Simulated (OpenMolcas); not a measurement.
**quartet PO at 6 levels**

Aim: a comparison of 6 runs (UB3LYP/6-31G*, U-r2SCAN/cc-pVTZ, UB3LYP/cc-pVTZ, UBHLYP/cc-pVTZ, UPBE0/cc-pVTZ, ROCCSD(T)/cc-pVTZ) of quartet PO. 

Program for the calculation: OpenMolcas 26.06.

1 further run of the same task is left out (set aside as unsound or not needed).

**Experimental background.**

Q: How long is the bond?
A: Ultraviolet spectroscopy gives an equilibrium length $r_e = 1.4759$ Å [6]. An older compiled distance is $147.4$ pm [5]. Another old value, $1.449$ Å [4], is too short: it disagrees with the rotational constant below, whereas $1.4759$ Å fits it.

Q: What is the rotational constant?
A: For $^{31}\mathrm{P}^{16}\mathrm{O}$ in its $X\,^2\Pi$ ground state, the compiled $B_e$ is $0.7337$ cm$^{-1}$ [1].

Q: How far is the ground state split?
A: The two components of $X\,^2\Pi$ lie $223.8$ cm$^{-1}$ apart, an old value read from the heads of electronic bands [8].

Q: How strongly does PO bind an electron?
A: Compiled electron affinities of the neutral radical are $1.092$ eV [3] and $1.11$ eV [2], the latter being the older value. Spin-orbit coupling lowers neutral PO by half the doublet splitting, so a calculation without it overestimates the affinity by roughly $0.01$ eV on this account.

Q: How strong is the bond?
A: The compiled bond energy is $141$ kcal/mol [7]. Zero-point vibration takes up roughly $2$ kcal/mol of the well depth, so a static calculation should give a larger figure than a dissociation energy counted from the lowest vibrational level.

Sources

[1] a printed reference work, on spectroscopic constants of diatomic molecules
[2] a printed reference work, on molecular dipole moments, polarizabilities and electron affinities
[3] a printed reference work, on electron affinities of atoms and small molecules
[4] a printed reference work, on dissociation energies and lengths of chemical bonds
[5] a printed reference work, on bond energies and lengths of gaseous monoxides
[6] a printed reference work, on gas-phase molecular structures of inorganic molecules
[7] a printed reference work, on lone pairs, electronegativity and diatomic bond energies
[8] a printed reference work, on spectroscopic constants of diatomic molecules

The runs below aren't set against these values.

**1. The structure to begin with**

The species is PO (2 atoms), meant as a quartet with charge 0. As SMILES of the parent species, `O=[P]`. The coordinates come from a PBE0-D4/def2-TZVP relaxation. That shape belongs to the parent species and isn't relaxed for this state.

Bond lengths: O1–P2 1.474 Å.

**2. The energy at UB3LYP/6-31G(d) (Cartesian functions) (run 1)**

Input file coord.xyz:

```xyz
2

O      0.000000     0.000000    -0.009450
P      0.000000     0.000000     1.464540
```

Input file mol.inp:

```
* OP Kohn-Sham DFT
&GATEWAY
BasLib=$CurrDir
Coord=coord.xyz
Basis=6-31Gs
Group=NoSym
&SEWARD
GridInput
Grid=UltraFine
End of Grid
&SCF
UHF
Spin=4
KSDFT=B3LYP
Thresholds=1e-10 1e-07 1e-07 1e-05
PrOrbitals=1
```

The basis set 6-31G* is read from a file made from the Basis Set Exchange's data (not shown).

On the command line:

```console
export MOLCAS_MEM=1860
pymolcas mol.inp > mol.log
```

The program printed:

```text
--- Start Module: gateway ---
[...]
--- Stop Module: gateway /rc=_RC_ALL_IS_WELL_ ---
--- Start Module: seward ---
[...]
      Basis functions           34
--- Stop Module: seward /rc=_RC_ALL_IS_WELL_ ---
--- Start Module: scf ---
[...]
       Convergence after  17 Iterations
[...]
::    Total KS-DFT energy                            -416.3697419637
[...]
      Total spin, S                                     1.5016321333
[...]
      Total electronic charge=   23.000000
      Total            charge=   -0.000000
[...]
      Dipole Moment (debye):
      Origin of the operator (angstrom)=    0.0000    0.0000    0.9626
                   X=  2.3472E-15               Y= -5.2840E-16               Z=  1.6128E+00           Total=  1.6128E+00
      Quadrupole Moment (debye*angstrom):
[...]
--- Stop Module: scf /rc=_RC_ALL_IS_WELL_ ---
[...]
```

Run time: 6.9 s. Hardware: 1 thread of Arm Neoverse V1, shared host; peak memory 0.37 GiB.

**3. A single-point energy at U-r2SCAN/cc-pVTZ (run 2)**

Input file mol.input:

```
>>> EXPORT MOLCAS_PRINT=2

&GATEWAY
 BASLIB=$CurrDir
 COORD
 2
 angstrom
 O        0.000000       0.000000      -0.009450
 P        0.000000       0.000000       1.464540
 BASIS=cc-pVTZ
 GROUP=NoSym

&SEWARD
 GRIDINPUT
 Grid=UltraFine
 End of Grid

&SCF
 UHF
 SPIN=4
 KSDFT=2
 1.0 MGGA_X_R2SCAN
 1.0 MGGA_C_R2SCAN
 THRESHOLDS=1e-10 1e-07 1e-07 1e-05
 PRORBITALS=1
```

The basis set cc-pVTZ is read from a file made from the Basis Set Exchange's data (not shown).

On the command line:

```console
export MOLCAS_MEM=1860
pymolcas mol.input > mol.log
```

The program printed:

```text
--- Start Module: gateway ---
[...]
--- Stop Module: gateway /rc=_RC_ALL_IS_WELL_ ---
--- Start Module: seward ---
[...]
      Basis functions           64
--- Stop Module: seward /rc=_RC_ALL_IS_WELL_ ---
--- Start Module: scf ---
[...]
       Convergence after  20 Iterations
[...]
::    Total KS-DFT energy                            -416.3738903210
[...]
      Total spin, S                                     1.5030973311
[...]
      Total electronic charge=   23.000000
      Total            charge=   -0.000000
[...]
      Dipole Moment (debye):
      Origin of the operator (angstrom)=    0.0000    0.0000    0.9626
                   X=  2.6574E-15               Y=  1.1592E-15               Z=  1.6154E+00           Total=  1.6154E+00
      Quadrupole Moment (debye*angstrom):
[...]
--- Stop Module: scf /rc=_RC_ALL_IS_WELL_ ---
[...]
```

It took 22 s on 1 thread of Arm Neoverse V1, shared host; peak memory 0.4 GiB.

Runs 3 to 4 aren't shown in full; the table further down has their settings and results.

**4. The energy at UPBE0/cc-pVTZ (run 5)**

Input file job.input:

```
>>> EXPORT MOLCAS_PRINT=2

&GATEWAY
 BasLib
 $CurrDir
 Coord
 2
 angstrom
 O        0.000000       0.000000      -0.009450
 P        0.000000       0.000000       1.464540
 Basis
 cc-pVTZ
 Group
 NoSym

&SEWARD
 GridInput
 Grid=UltraFine
 End of Grid

&SCF
 UHF
 Spin
 4
 KSDFT
 PBE0
 Thresholds
 1e-10 1e-07 1e-07 1e-05
 PrOrbitals
 1 1
```

The basis set cc-pVTZ is read from a file made from the Basis Set Exchange's data (not shown).

On the command line:

```console
export MOLCAS_MEM=1860
pymolcas job.input > job.log
```

The program printed:

```text
--- Start Module: gateway ---
[...]
--- Stop Module: gateway /rc=_RC_ALL_IS_WELL_ ---
--- Start Module: seward ---
[...]
      Basis functions           64
--- Stop Module: seward /rc=_RC_ALL_IS_WELL_ ---
--- Start Module: scf ---
[...]
       Convergence after  19 Iterations
[...]
::    Total KS-DFT energy                            -416.2197647351
[...]
      Total spin, S                                     1.5026090337
[...]
      Total electronic charge=   23.000000
      Total            charge=   -0.000000
[...]
      Dipole Moment (debye):
      Origin of the operator (angstrom)=    0.0000    0.0000    0.9626
                   X=  2.3074E-15               Y=  1.9054E-15               Z=  1.5892E+00           Total=  1.5892E+00
      Quadrupole Moment (debye*angstrom):
[...]
--- Stop Module: scf /rc=_RC_ALL_IS_WELL_ ---
[...]
```

Wall time 14 s (1 thread of Arm Neoverse V1, shared host); peak memory 0.4 GiB.

**5. A single-point energy at ROCCSD(T)/cc-pVTZ (run 6)**

Input file job.inp:

```
* OP CCSD(T)

&GATEWAY
  BasLib=$CurrDir
  Coord
  2
  angstrom
  O        0.000000       0.000000      -0.009450
  P        0.000000       0.000000       1.464540
  Basis=cc-pVTZ
  Group=NoSym

&SEWARD

&SCF
  UHF
  Spin=4
  Thresholds=1e-10 1e-07 1e-07 1e-05
  PrOrbitals=1

&RASSCF
  FileOrb=$Project.UnaOrb
  Spin=4
  Nactel=3 0 0
  Inactive=10
  Ras2=3
  OutOrbitals=Canonical
  OrbListing=Nothing

&MOTRA
  JobIph
  Frozen=6

&CCSDT
  CCT
  Triples=3
  Iterations=80
  Accuracy=1e-08
  Extrapolation=5 4
```

The basis set cc-pVTZ is read from a file made from the Basis Set Exchange's data (not shown).

On the command line:

```console
export MOLCAS_MEM=1860
pymolcas job.inp > job.log
```

The program printed:

```text
--- Start Module: gateway ---
[...]
--- Stop Module: gateway /rc=_RC_ALL_IS_WELL_ ---
[...]
      Basis functions           64
[...]
       Convergence after  21 Iterations
[...]
::    Total SCF energy                               -415.4934588803
[...]
      Total spin, S                                     1.5099869638
[...]
      Number of active orbitals                  3
[...]
      Spin quantum number                      1.5
[...]
      Active orbitals                            3
[...]
      Number of CSFs                             1
[...]
      Number of root(s) required                 1
[...]
      Convergence after 15 iterations
[...]
      printout of CI-coefficients larger than  0.05 for root  1
      energy=    -415.481379
      conf/sym  111     Coeff  Weight
             1  uuu   1.00000 1.00000
      Natural orbitals and occupation numbers for root  1
      sym 1:   1.000000   1.000000   1.000000
      ************************************************************************************************************************
      *                                                    Final results                                                     *
[...]
::    RASSCF root number  1 Total energy:   -415.48137949
[...]
      Total electronic charge=   23.000000
      Total            charge=   -0.000000
[...]
      Dipole Moment (debye):
      Origin of the operator (angstrom)=    0.0000    0.0000    0.9626
                   X=  2.6786E-08               Y=  2.0845E-09               Z=  2.8712E+00           Total=  2.8712E+00
      Quadrupole Moment (debye*angstrom):
[...]
--- Start Module: motra ---
[...]
      *** WARNING: Default frozen orbitals is overwritten by user input.
      *** Default values:   6
[...]
--- Stop Module: motra /rc=_RC_ALL_IS_WELL_ ---
--- Start Module: ccsdt ---
[...]
      Convergence after                    19  Iterations
      Total energy (diff) :    -415.82479954       0.00000000
[...]
 METHOD                       : CCSD+T(CCSD)+<T3(1)WT1>+<T3(1)UT2> = CCSD(T)
[...]
       CCSD     =      -415.8247995396038
[...]
--- Stop Module: ccsdt /rc=_RC_ALL_IS_WELL_ ---
[...]
```

It took 9.3 s on 1 thread of Arm Neoverse V1, shared host; peak memory 0.4 GiB.

**6. All runs side by side**

| run | level | Cartesian functions | integration grid | energy (Eh) | dipole moment (D) | HOMO energy (eV) | ⟨S²⟩ | wall time |
| --- | --- | --- | --- | --- | --- | --- | --- | --- |
| 1 | UB3LYP/6-31G* (Cartesian functions) | yes | UltraFine | -416.369742 | 1.61 | -5.75 | 3.757 | 6.9 s |
| 2 | U-r2SCAN/cc-pVTZ | no | UltraFine | -416.373890 | 1.62 | -5.45 | 3.762 | 22 s |
| 3 | UB3LYP/cc-pVTZ | no | UltraFine | -416.443737 | 1.46 | -5.98 | 3.759 | 14 s |
| 4 | UBHLYP/cc-pVTZ | no | UltraFine | -416.389026 | 1.57 | -7.43 | 3.766 | 14 s |
| 5 | UPBE0/cc-pVTZ | no | UltraFine | -416.219765 | 1.59 | -6.37 | 3.760 | 14 s |
| 6 | ROCCSD(T)/cc-pVTZ | no | – | -415.842028 | – | – | – | 9.3 s |

**7. Outcome**

```
             quantity          value
  run 6: total energy  -415.84203 Eh
run 6: (T) correction     -17.23 mEh
```

**Reading.** Over runs 1, 2, 3, 4, 5 the dipole moment (its size) runs from 1.46 D (UB3LYP/cc-pVTZ) to 1.62 D (U-r2SCAN/cc-pVTZ). Totals of different functionals can't be ranked against each other. All runs together took 79 s, the longest 22 s.
